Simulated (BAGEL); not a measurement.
**NEVPT2(11,8)/6-31G(d) (density fitting with cc-pvqz-jkfit, spherical functions) run of PO (Phosphorus monoxide)**

Aim: the vertical ionisation energy of PO (Phosphorus monoxide) at NEVPT2(11,8)/6-31G* (density fitting with cc-pvqz-jkfit, spherical functions), from 2 runs. 

The results are computed with BAGEL 1.2.2.

2 further runs of the same task are left out: 2 set aside as unsound or not needed.

**What is known from experiment.**

Q: How long is the bond?
A: Ultraviolet spectroscopy gives an equilibrium length $r_e = 1.4759$ Å [6]. An older compiled distance is $147.4$ pm [5]. Another old value, $1.449$ Å [4], is too short: it disagrees with the rotational constant below, whereas $1.4759$ Å fits it.

Q: What is the rotational constant?
A: For $^{31}\mathrm{P}^{16}\mathrm{O}$ in its $X\,^2\Pi$ ground state, the compiled $B_e$ is $0.7337$ cm$^{-1}$ [1].

Q: How far is the ground state split?
A: The two components of $X\,^2\Pi$ lie $223.8$ cm$^{-1}$ apart, an old value read from the heads of electronic bands [8].

Q: How strongly does PO bind an electron?
A: Compiled electron affinities of the neutral radical are $1.092$ eV [3] and $1.11$ eV [2], the latter being the older value. Spin-orbit coupling lowers neutral PO by half the doublet splitting, so a calculation without it overestimates the affinity by roughly $0.01$ eV on this account.

Q: How strong is the bond?
A: The compiled bond energy is $141$ kcal/mol [7]. Zero-point vibration takes up roughly $2$ kcal/mol of the well depth, so a static calculation should give a larger figure than a dissociation energy counted from the lowest vibrational level.

Sources

[1] a printed reference work, on spectroscopic constants of diatomic molecules
[2] a printed reference work, on molecular dipole moments, polarizabilities and electron affinities
[3] a printed reference work, on electron affinities of atoms and small molecules
[4] a printed reference work, on dissociation energies and lengths of chemical bonds
[5] a printed reference work, on bond energies and lengths of gaseous monoxides
[6] a printed reference work, on gas-phase molecular structures of inorganic molecules
[7] a printed reference work, on lone pairs, electronegativity and diatomic bond energies
[8] a printed reference work, on spectroscopic constants of diatomic molecules

The runs below aren't set against these values.

## (1) Starting point

The species is PO (2 atoms), meant as a doublet with charge 0. As SMILES, `O=[P]`. The shape is that of a PBE0-D4/def2-TZVP optimisation.

Bond lengths: O1–P2 1.474 Å.

## (2) A single-point energy at NEVPT2(11,8)/6-31G(d) (density fitting with cc-pvqz-jkfit, spherical functions)

input.json

```json
{ "bagel": [

{
  "title": "molecule",
  "basis": "6-31gs.json",
  "df_basis": "cc-pvqz-jkfit",
  "angstrom": true,
  "geometry": [
    { "atom": "O", "xyz": [    0.000000,    0.000000,   -0.009450 ] },
    { "atom": "P", "xyz": [    0.000000,    0.000000,    1.464540 ] }
  ]
},
{ "title": "hf", "charge": 1 },
{ "title": "casscf", "nstate": 1, "nact": 8, "nclosed": 6, "charge": 0, "nspin": 1, "maxiter": 200, "natocc": true },
{
  "title": "nevpt2",
  "nstate": 1,
  "nact": 8,
  "nclosed": 6,
  "charge": 0,
  "nspin": 1,
  "maxiter": 200,
  "natocc": true,
  "ncore": 6
},
{ "title": "print", "file": "orbitals.molden", "orbitals": true }

]}
```

The basis set 6-31G* is read from a file made from the Basis Set Exchange's data (not shown).

On the command line:

```sh
$ BAGEL_NUM_THREADS=1 BAGEL input.json > input.out
```

What it wrote:

```text
* using 1 threads per process

  ===============================================================
  ===============================================================

  *** Geometry ***

  { "atom" : "O", "xyz" : [      0.000000,      0.000000,     -0.017858 ] },
  { "atom" : "P", "xyz" : [      0.000000,      0.000000,      2.767579 ] },

  Number of auxiliary basis functions:      254

  Since a DF basis is specified, we compute 2- and 3-index integrals:
    o Being stored without compression. Storage requirement is 0.002 GB

  Number of basis functions:       32
  Number of electrons      :       23

    * METHOD: MOLECULE                             0.04

  *** RHF ***

  === Nuclear Repulsion ===
    43.0812049474

      * DIIS with orbital gradients will be used.

  === RHF iteration (6-31gs.json) ===
      0       -415.01457011          0.05073723           0.00
      1       -414.85928969          0.07368314           0.00
      2       -415.24261243          0.00227121           0.00
      3       -415.24355038          0.00064736           0.00
      4       -415.24361863          0.00014651           0.00
      5       -415.24362068          0.00001401           0.00
      6       -415.24362072          0.00000505           0.00
      7       -415.24362073          0.00000187           0.00
      8       -415.24362073          0.00000057           0.00
      9       -415.24362073          0.00000014           0.00
     10       -415.24362073          0.00000001           0.00
    * SCF iteration converged.

    * Permanent dipole moment:
           (   -0.000000,     0.000000,    -1.642907) a.u.

    * METHOD: HF                                   0.08

  ---------------------------
      CASSCF calculation
  ---------------------------

    * nstate   :      1
    * nclosed  :      6
    * nact     :      8
    * nvirt    :     18
  === CASSCF iteration (6-31gs.json) ===

    * Using the second-order algorithm

      0  0      -415.57590847     2.47e-02      0.02

      1  0      -415.62082499     5.12e-03      0.05

      2  0      -415.63023514     1.93e-03      0.04

      3  0      -415.63223837     6.47e-04      0.04

      4  0      -415.63261604     2.80e-04      0.04

      5  0      -415.63267655     1.63e-04      0.04

      6  0      -415.63268665     9.20e-05      0.04

      7  0      -415.63268851     4.82e-05      0.04

      8  0      -415.63268888     2.41e-05      0.04

      9  0      -415.63268896     1.17e-05      0.04

     10  0      -415.63268898     5.59e-06      0.04

     11  0      -415.63268898     2.64e-06      0.04

     12  0      -415.63268898     1.24e-06      0.04

     13  0      -415.63268898     5.82e-07      0.04

     14  0      -415.63268898     2.72e-07      0.04

     15  0      -415.63268898     1.27e-07      0.04

     16  0      -415.63268898     5.93e-08      0.04

     17  0      -415.63268898     2.77e-08      0.04

     18  0      -415.63268898     1.29e-08      0.04

     19  0      -415.63268898     6.04e-09      0.04

    * Second-order optimization converged. *

     guess   0:   closed 11111...             open .....1..

  === FCI iteration ===

      0  0      -415.53564989     1.06e-02      0.00
      1  0      -415.62072904     4.20e-03      0.00
      2  0      -415.63097761     1.49e-03      0.00
      3  0      -415.63256308     4.02e-04      0.00
      4  0      -415.63267561     1.25e-04      0.00
      5  0      -415.63268772     3.77e-05      0.00
      6  0      -415.63268879     1.21e-05      0.00
      7  0      -415.63268896     4.17e-06      0.00
      8  0      -415.63268898     1.41e-06      0.00
      9  0      -415.63268898     4.07e-07      0.00
     10  0      -415.63268898     1.12e-07      0.00
     11  0      -415.63268898     3.33e-08      0.00
     12  0      -415.63268898     7.99e-09      0.00
     13  0      -415.63268898     1.92e-09      0.00
     14  0      -415.63268898     5.11e-10      0.00
     15  0      -415.63268898     1.35e-10      0.00
     16  0 *    -415.63268898     3.42e-11      0.00

     * ci vector, state   0, <S^2> = 0.7500
       22222a..    -0.9691721069
       2222.a2.    -0.1417397981
       22a2b2a.     0.0917821141
       22a2a2b.     0.0688923475
       222.2a.2    -0.0634156808
       222baaba     0.0596130894
       222abaab     0.0589882183
       22ab22.a    -0.0514659425

    * METHOD: CASSCF                               0.84

    * freezing 6 orbitals

  === DF-NEVPT2 calculation ===

    * 3-index integral transformation done
    * assembly done

      NEVPT2 correlation energy:   -0.1663748339      0.01

          (+0)      0.0000000000
          (+0)'     0.0000000000
          (+1)      0.0000000000
          (+1)'     0.0000000000
          (+2)      0.0000000000
          (-1)      0.0000000000
          (-1)'    -0.0791525650
          (-2)     -0.0872222689

      NEVPT2 total energy:       -415.7990638153

    * METHOD: NEVPT2                               6.42

    * METHOD: PRINT                                0.00

  ===============================================================
```

Run time: 7.5 s. Hardware: 1 thread of Arm Neoverse V1, shared host; peak memory 0.49 GiB.

## (3) The singlet cation

nevpt2.json

```json
{ "bagel" : [

{
  "title" : "molecule",
  "basis" : "6-31gs.json",
  "df_basis" : "cc-pvqz-jkfit",
  "angstrom" : true,
  "geometry" : [
    { "atom" : "O", "xyz" : [       0.000000,       0.000000,      -0.009450 ] },
    { "atom" : "P", "xyz" : [       0.000000,       0.000000,       1.464540 ] }
  ]
},

{ "title" : "hf", "charge" : 1 },

{ "title" : "casscf", "nstate" : 1, "nact" : 8, "nclosed" : 6, "charge" : 1, "nspin" : 0, "maxiter" : 200, "natocc" : true },

{
  "title" : "nevpt2",
  "nstate" : 1,
  "nact" : 8,
  "nclosed" : 6,
  "charge" : 1,
  "nspin" : 0,
  "maxiter" : 200,
  "natocc" : true,
  "ncore" : 6
},

{ "title" : "print", "file" : "orbitals.molden", "orbitals" : true }

]}
```

The basis set 6-31G* is read from a file made from the Basis Set Exchange's data (not shown).

On the command line:

```sh
$ BAGEL_NUM_THREADS=1 BAGEL nevpt2.json > nevpt2.out
```

What it wrote:

```text
* using 1 threads per process

  ===============================================================
  ===============================================================

  *** Geometry ***

  { "atom" : "O", "xyz" : [      0.000000,      0.000000,     -0.017858 ] },
  { "atom" : "P", "xyz" : [      0.000000,      0.000000,      2.767579 ] },

  Number of auxiliary basis functions:      254

  Since a DF basis is specified, we compute 2- and 3-index integrals:
    o Being stored without compression. Storage requirement is 0.002 GB

  Number of basis functions:       32
  Number of electrons      :       23

    * METHOD: MOLECULE                             0.04

  *** RHF ***

  === Nuclear Repulsion ===
    43.0812049474

      * DIIS with orbital gradients will be used.

  === RHF iteration (6-31gs.json) ===
      0       -415.01457011          0.05073723           0.00
      1       -414.85928969          0.07368314           0.00
      2       -415.24261243          0.00227121           0.00
      3       -415.24355038          0.00064736           0.00
      4       -415.24361863          0.00014651           0.00
      5       -415.24362068          0.00001401           0.00
      6       -415.24362072          0.00000505           0.00
      7       -415.24362073          0.00000187           0.00
      8       -415.24362073          0.00000057           0.00
      9       -415.24362073          0.00000014           0.00
     10       -415.24362073          0.00000001           0.00
    * SCF iteration converged.

    * Permanent dipole moment:
           (   -0.000000,     0.000000,    -1.642907) a.u.

    * METHOD: HF                                   0.08

  ---------------------------
      CASSCF calculation
  ---------------------------

    * nstate   :      1
    * nclosed  :      6
    * nact     :      8
    * nvirt    :     18
  === CASSCF iteration (6-31gs.json) ===

    * Using the second-order algorithm

      0  0      -415.32099859     1.46e-02      0.04

      1  0      -415.37664300     6.62e-03      0.05

      2  0      -415.39086950     2.15e-03      0.05

      3  0      -415.39329771     7.53e-04      0.05

      4  0      -415.39369950     3.73e-04      0.05

      5  0      -415.39376989     1.98e-04      0.05

      6  0      -415.39378330     1.00e-04      0.05

      7  0      -415.39378597     4.83e-05      0.05

      8  0      -415.39378651     2.26e-05      0.05

      9  0      -415.39378662     1.04e-05      0.05

     10  0      -415.39378665     4.78e-06      0.05

     11  0      -415.39378665     2.18e-06      0.05

     12  0      -415.39378665     9.88e-07      0.05

     13  0      -415.39378665     4.48e-07      0.05

     14  0      -415.39378665     2.03e-07      0.05

     15  0      -415.39378665     9.19e-08      0.05

     16  0      -415.39378665     4.16e-08      0.05

     17  0      -415.39378665     1.88e-08      0.05

     18  0      -415.39378665     8.51e-09      0.04

    * Second-order optimization converged. *

     guess   0:   closed 11111...             open ........

  === FCI iteration ===

      0  0      -415.23785821     1.02e-02      0.00
      1  0      -415.37150223     4.36e-03      0.00
      2  0      -415.38985885     1.77e-03      0.00
      3  0      -415.39330294     5.91e-04      0.00
      4  0      -415.39373376     2.08e-04      0.00
      5  0      -415.39378377     4.76e-05      0.00
      6  0      -415.39378645     1.29e-05      0.00
      7  0      -415.39378663     4.06e-06      0.00
      8  0      -415.39378665     1.12e-06      0.00
      9  0      -415.39378665     3.70e-07      0.00
     10  0      -415.39378665     1.20e-07      0.00
     11  0      -415.39378665     3.44e-08      0.00
     12  0      -415.39378665     7.98e-09      0.00
     13  0      -415.39378665     2.41e-09      0.00
     14  0      -415.39378665     7.17e-10      0.00
     15  0      -415.39378665     2.64e-10      0.00
     16  0 *    -415.39378665     9.63e-11      0.00

     * ci vector, state   0, <S^2> = -0.0000
       22222...    -0.9578677037
       2222.2..     0.1222326354
       222.2.2.     0.1222326354
       222abab.     0.0805135963
       222baba.     0.0805135963
       22.22..2     0.0597398733
       22b2ab.a     0.0536313990
       22a2ba.b     0.0536313990
       22ab2.ab     0.0536313990
       22ba2.ba     0.0536313990
       222bbaa.     0.0509934747
       222aabb.     0.0509934747

    * METHOD: CASSCF                               0.97

    * freezing 6 orbitals

  === DF-NEVPT2 calculation ===

    * 3-index integral transformation done
    * assembly done

      NEVPT2 correlation energy:   -0.1262836820      0.01

          (+0)      0.0000000000
          (+0)'     0.0000000000
          (+1)      0.0000000000
          (+1)'     0.0000000000
          (+2)      0.0000000000
          (-1)      0.0000000000
          (-1)'    -0.0648277735
          (-2)     -0.0614559085

      NEVPT2 total energy:       -415.5200703335

    * METHOD: NEVPT2                               7.44

    * METHOD: PRINT                                0.00

  ===============================================================
```

Wall time 8.7 s (1 thread of Arm Neoverse V1, shared host); peak memory 0.51 GiB.

## (4) Summary of results

At NEVPT2(11,8)/6-31G* (density fitting with cc-pvqz-jkfit, spherical functions), 6 core orbitals frozen:

| quantity | value |
| --- | --- |
| doublet PO: total energy | -415.79906 Eh |
| singlet cation: total energy | -415.52007 Eh |
| vertical ionisation energy (to the singlet cation) | 7.592 eV |

What this shows: The vertical ionisation energy comes to 7.59 eV (175 kcal/mol). 
